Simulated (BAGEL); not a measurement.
# doublet [F2]+: levels of theory compared

We compute a comparison of 6 runs (UHF/STO-3G, UHF/3-21G, ROHF/6-31G*, ROHF/cc-pVTZ, UHF/cc-pVTZ, CASPT2(13,8)/6-31G*) of doublet [F2]+. 

The results are computed with BAGEL 1.2.2.

9 further runs of the same task are left out: 9 set aside as unsound or not needed.

**What is known from experiment.**

The values below, for gaseous F₂ in its electronic ground state, are compiled in reference works and serve as a guide rather than as fine tests. The bond dissociation energy is given as 37.8 kcal/mol at 298 K [1], 156 kJ/mol [3] and 1.66 eV [2]. The last exceeds the usual zero-kelvin value of 1.60 eV by about the zero-point energy. A static calculation without spin–orbit coupling gives a well deeper than the zero-kelvin dissociation energy by about 0.09 eV: some 0.06 eV is zero-point energy, and 0.03 eV comes from the spin–orbit lowering of the two separated atoms. The dissociation enthalpy at 298 K lies about 0.04 eV above the zero-kelvin value.

The equilibrium bond length is 1.4119 Å from Raman spectroscopy [4], also listed as 1.41 Å [2]. An old value of 1.435 Å [5] is too long. The rotational constant, 0.89 cm⁻¹ [9], agrees with the shorter distance; the longer one would give about 0.86 cm⁻¹.

For the stretching vibration, the harmonic constant is 916.6 cm⁻¹ [2], and this is the number to set beside a harmonic calculation. An older value of 892 cm⁻¹ [8] lies near the observed fundamental, which anharmonicity places some 20 cm⁻¹ below the harmonic constant.

The first ionisation energy is 15.686 eV [2] or, rounded, 15.7 eV [6]; an old value of 15.83 eV [7] is high against the usual 15.7 eV. The electron affinity is 2.96 eV [10], an older value slightly below the usual 3.0–3.1 eV. It is to be compared with a calculation in which the anion is relaxed to its own, much longer bond length. The polarizability volume is 1.3 Å³ [11], a rounded older value.

Sources

[1] a printed reference work, on bond dissociation energies of gaseous molecules
[2] a printed reference work, on atomic polarizabilities and spectroscopic constants of diatomic molecules
[3] a printed reference work, on preparation and properties of halogen fluorides
[4] a printed reference work, on bond lengths and angles of gas-phase inorganic molecules
[5] a printed reference work, on semiempirical orbital calculations compared with observed diatomic molecules
[6] a printed reference work, on Hartree-Fock wave functions of diatomic molecules
[7] a printed reference work, on ionisation energies of atoms and small molecules
[8] a printed reference work, on real-space finite-difference calculations of diatomic molecules
[9] a printed reference work, on rotational energy levels and spectroscopy of linear molecules
[10] a printed reference work, on molecular dipole moments, polarizabilities and electron affinities
[11] a printed reference work, on intermolecular forces, dipole moments and molecular polarizabilities

The runs below aren't set against these values.

## (1) The system as given

[F2]+: 2 atoms, total charge +1, spin state doublet. SMILES of the parent species: `FF`. The coordinates come from a PBE0-D4/def2-TZVP relaxation. That shape belongs to the parent species and isn't relaxed for this state.

Bond lengths: F1–F2 1.376 Å.

## (2) The energy at UHF/STO-3G (density fitting with qzvpp-jkfit) (run 1)

File hf.json:

```json
{ "bagel" : [

{
  "title" : "molecule",
  "basis" : "sto-3g",
  "df_basis" : "qzvpp-jkfit",
  "angstrom" : "true",
  "geometry" : [
    { "atom" : "F", "xyz" : [      -0.583900,       0.212400,      -0.295000 ] },
    { "atom" : "F", "xyz" : [       0.583900,      -0.212400,       0.295000 ] }
  ]
},

{ "title" : "uhf", "charge" : 1, "nopen" : 1 },

{ "title" : "print", "file" : "orbitals.molden", "orbitals" : "true" }

]}
```

Started as:

```bash
$ BAGEL_NUM_THREADS=1 BAGEL hf.json > hf.out
```

Output:

```text
* using 1 threads per process

  ===============================================================
  ===============================================================

  *** Geometry ***

  { "atom" : "F", "xyz" : [     -1.103411,      0.401378,     -0.557469 ] },
  { "atom" : "F", "xyz" : [      1.103411,     -0.401378,      0.557469 ] },

  Number of auxiliary basis functions:      154

  Since a DF basis is specified, we compute 2- and 3-index integrals:
    o Being stored without compression. Storage requirement is 0.000 GB

  Number of basis functions:       10
  Number of electrons      :       18

    * METHOD: MOLECULE                             0.02

  *** Open-shell HF ***

  === Nuclear Repulsion ===
    31.1594507482

      * DIIS with orbital gradients will be used.

  === UHF iteration (sto-3g) ===
      0       -195.50159807          0.04143122           0.00
      1       -195.51274022          0.00816771           0.00
      2       -195.51328918          0.00177151           0.00
      3       -195.51332047          0.00000634           0.00
      4       -195.51332093          0.00000095           0.00
      5       -195.51332102          0.00000043           0.00
      6       -195.51332104          0.00000020           0.00
      7       -195.51332104          0.00000001           0.00
      8       -195.51332104          0.00000003           0.00
      9       -195.51332104          0.00000000           0.00
    * SCF iteration converged.

    * S^2 (UHF) is 0.7504

    * Permanent dipole moment:
           (   -0.000000,     0.000000,    -0.000000) a.u.

    * METHOD: UHF                                  0.02

    * METHOD: PRINT                                0.00

  ===============================================================
```

It took 0.16 s on 1 thread of Arm Neoverse V2, shared host.

## (3) The energy at UHF/3-21G (density fitting with qzvpp-jkfit) (run 2)

File calc.json:

```json
{ "bagel" : [

{
  "title" : "molecule",
  "basis" : "3-21g",
  "df_basis" : "qzvpp-jkfit",
  "angstrom" : true,
  "geometry" : [
    { "atom" : "F", "xyz" : [      -0.583900,       0.212400,      -0.295000 ] },
    { "atom" : "F", "xyz" : [       0.583900,      -0.212400,       0.295000 ] }
  ]
},

{
  "title" : "uhf",
  "charge" : 1,
  "nopen" : 1
},

{
  "title" : "print",
  "file" : "orbitals.molden",
  "orbitals" : true
}

]}
```

Started as:

```bash
$ BAGEL_NUM_THREADS=1 BAGEL calc.json > calc.out
```

Output:

```text
* using 1 threads per process

  ===============================================================
  ===============================================================

  *** Geometry ***

  { "atom" : "F", "xyz" : [     -1.103411,      0.401378,     -0.557469 ] },
  { "atom" : "F", "xyz" : [      1.103411,     -0.401378,      0.557469 ] },

  Number of auxiliary basis functions:      154

  Since a DF basis is specified, we compute 2- and 3-index integrals:
    o Being stored without compression. Storage requirement is 0.000 GB

  Number of basis functions:       18
  Number of electrons      :       18

    * METHOD: MOLECULE                             0.02

  *** Open-shell HF ***

  === Nuclear Repulsion ===
    31.1594507482

      * DIIS with orbital gradients will be used.

  === UHF iteration (3-21g) ===
      0       -197.00899429          0.06602705           0.00
      1       -197.04980320          0.01685823           0.00
      2       -197.05251309          0.00412571           0.00
      3       -197.05273669          0.00086365           0.00
      4       -197.05276831          0.00007281           0.00
      5       -197.05276998          0.00001454           0.00
      6       -197.05277014          0.00000147           0.00
      7       -197.05277015          0.00000030           0.00
      8       -197.05277016          0.00000005           0.00
      9       -197.05277016          0.00000001           0.00
    * SCF iteration converged.

    * S^2 (UHF) is 0.7567

    * Permanent dipole moment:
           (   -0.000000,     0.000000,    -0.000000) a.u.

    * METHOD: UHF                                  0.03

    * METHOD: PRINT                                0.00

  ===============================================================
```

Wall time 0.18 s (1 thread of Arm Neoverse V2, shared host).

Run 3 isn't shown in full; the table further down has it.

## (4) A single-point energy at ROHF/cc-pVTZ (density fitting with qzvpp-jkfit) (run 4)

File input.json:

```json
{ "bagel": [

{
  "title": "molecule",
  "basis": "cc-pvtz.json",
  "df_basis": "qzvpp-jkfit",
  "angstrom": true,
  "geometry": [
    { "atom": "F", "xyz": [   -0.583900,    0.212400,   -0.295000 ] },
    { "atom": "F", "xyz": [    0.583900,   -0.212400,    0.295000 ] }
  ]
},
{ "title": "rohf", "charge": 1, "nopen": 1 },
{ "title": "print", "file": "orbitals.molden", "orbitals": true }

]}
```

The basis set cc-pVTZ is read from a file made from the Basis Set Exchange's data (not shown).

Started as:

```bash
$ BAGEL_NUM_THREADS=1 BAGEL input.json > input.out
```

Output:

```text
* using 1 threads per process

  ===============================================================
  ===============================================================

  *** Geometry ***

  { "atom" : "F", "xyz" : [     -1.103411,      0.401378,     -0.557469 ] },
  { "atom" : "F", "xyz" : [      1.103411,     -0.401378,      0.557469 ] },

  Number of auxiliary basis functions:      154

  Since a DF basis is specified, we compute 2- and 3-index integrals:
    o Being stored without compression. Storage requirement is 0.004 GB

  Number of basis functions:       60
  Number of electrons      :       18

    * METHOD: MOLECULE                             0.02

  *** Open-shell HF ***

  === Nuclear Repulsion ===
    31.1594507482

      * DIIS with orbital gradients will be used.

  === ROHF iteration (cc-pvtz.json) ===
      0       -198.12184217          0.03459531           0.01
      1       -198.15537159          0.00787399           0.01
      2       -198.15701499          0.00159435           0.01
      3       -198.15703416          0.00026114           0.01
      4       -198.15705840          0.00003517           0.01
      5       -198.15705166          0.00000606           0.01
      6       -198.15705234          0.00000072           0.01
      7       -198.15705199          0.00000012           0.01
      8       -198.15705198          0.00000002           0.01
      9       -198.15705198          0.00000000           0.01
    * SCF iteration converged.

    * S^2 (ROHF) is 0.7500

    * Permanent dipole moment:
           (   -0.000000,     0.000000,    -0.000000) a.u.

    * METHOD: ROHF                                 0.10

    * METHOD: PRINT                                0.01

  ===============================================================
```

It took 0.26 s on 1 thread of Arm Neoverse V2, shared host.

Run 5 isn't shown in full; the table further down has it.

## (5) A single-point energy at CASPT2(13,8)/6-31G(d) (density fitting with qzvpp-jkfit, spherical functions) (run 6)

File input.json:

```json
{ "bagel" : [

{
  "title" : "molecule",
  "basis" : "6-31gs.json",
  "df_basis" : "qzvpp-jkfit",
  "angstrom" : true,
  "geometry" : [
    { "atom" : "F", "xyz" : [      -0.583900,       0.212400,      -0.295000 ] },
    { "atom" : "F", "xyz" : [       0.583900,      -0.212400,       0.295000 ] }
  ]
},

{ "title" : "hf", "charge" : 2 },

{ "title" : "casscf", "nstate" : 1, "nact" : 8, "nclosed" : 2, "charge" : 1, "nspin" : 1, "maxiter" : 200, "natocc" : true },

{ "title" : "print", "file" : "orbitals.molden", "orbitals" : true },

{ "title" : "smith", "method" : "caspt2", "ms" : true, "xms" : true, "sssr" : true, "shift" : 0.0, "ncore" : 2 }

]}
```

The basis set 6-31G* is read from a file made from the Basis Set Exchange's data (not shown).

Started as:

```bash
$ BAGEL_NUM_THREADS=1 BAGEL input.json > input.out
```

Output:

```text
* using 1 threads per process

  ===============================================================
  ===============================================================

  *** Geometry ***

  { "atom" : "F", "xyz" : [     -1.103411,      0.401378,     -0.557469 ] },
  { "atom" : "F", "xyz" : [      1.103411,     -0.401378,      0.557469 ] },

  Number of auxiliary basis functions:      154

  Since a DF basis is specified, we compute 2- and 3-index integrals:
    o Being stored without compression. Storage requirement is 0.001 GB

  Number of basis functions:       28
  Number of electrons      :       18

    * METHOD: MOLECULE                             0.02

  *** RHF ***

  === Nuclear Repulsion ===
    31.1594507482

      * DIIS with orbital gradients will be used.

[... 6 lines left out ...]
    * SCF iteration converged.
[... 1 line left out ...]
    * Permanent dipole moment:
[... 22 lines left out ...]
    * Second-order optimization converged. *
[... 11 lines left out ...]
     * ci vector, state   0, <S^2> = 0.7500
[... 5 lines left out ...]
    * METHOD: CASSCF                               0.09

    * METHOD: PRINT                                0.00

  === SMITH program ===

    * freezing 2 orbitals

    * Approximate memory requirement for SMITH calulation per MPI process:
      o Storage requirement for T-amplitude, lambda, and residual is 0.00 GB
      o Storage requirement for MO integrals is 0.00 GB
    * Calculating and saving rdm4f

    * Zeroth order energy : state  0      -18.9873469733

    * CASPT2 iteration is performed using redundant basis

      ---- iteration ----

        0    -0.25461045     0.00833031      0.05
        1    -0.25491930     0.00027379      0.05
        2    -0.25492014     0.00001402      0.05
        3    -0.25492014     0.00000054      0.05

      -------------------

    * CASPT2 energy : state  0     -198.4774542341
        reference weight              0.9439212300

    * METHOD: SMITH                                0.87

  ===============================================================
```

Wall time 1.1 s (1 thread of Arm Neoverse V2, shared host).

## (6) The series

```
run                                                                        level  iteration cap  active rule  energy (Eh)   ⟨S²⟩  wall time
  1                                UHF/STO-3G (density fitting with qzvpp-jkfit)              –            –  -195.513321  0.750     0.16 s
  2                                 UHF/3-21G (density fitting with qzvpp-jkfit)              –            –  -197.052770  0.757     0.18 s
  3          ROHF/6-31G* (density fitting with qzvpp-jkfit, spherical functions)              –            –  -198.074507  0.750     0.18 s
  4                              ROHF/cc-pVTZ (density fitting with qzvpp-jkfit)              –            –  -198.157052  0.750     0.26 s
  5                               UHF/cc-pVTZ (density fitting with qzvpp-jkfit)              –            –  -198.169573  0.768     0.26 s
  6  CASPT2(13,8)/6-31G* (density fitting with qzvpp-jkfit, spherical functions)            200      valence  -198.477454      –      1.1 s
```

## (7) What came out

```
           quantity          value
run 6: total energy  -198.47745 Eh
```

In words: In run 1 the basis is minimal, so the values are rough. All runs together took 2.2 s, the longest 1.1 s.
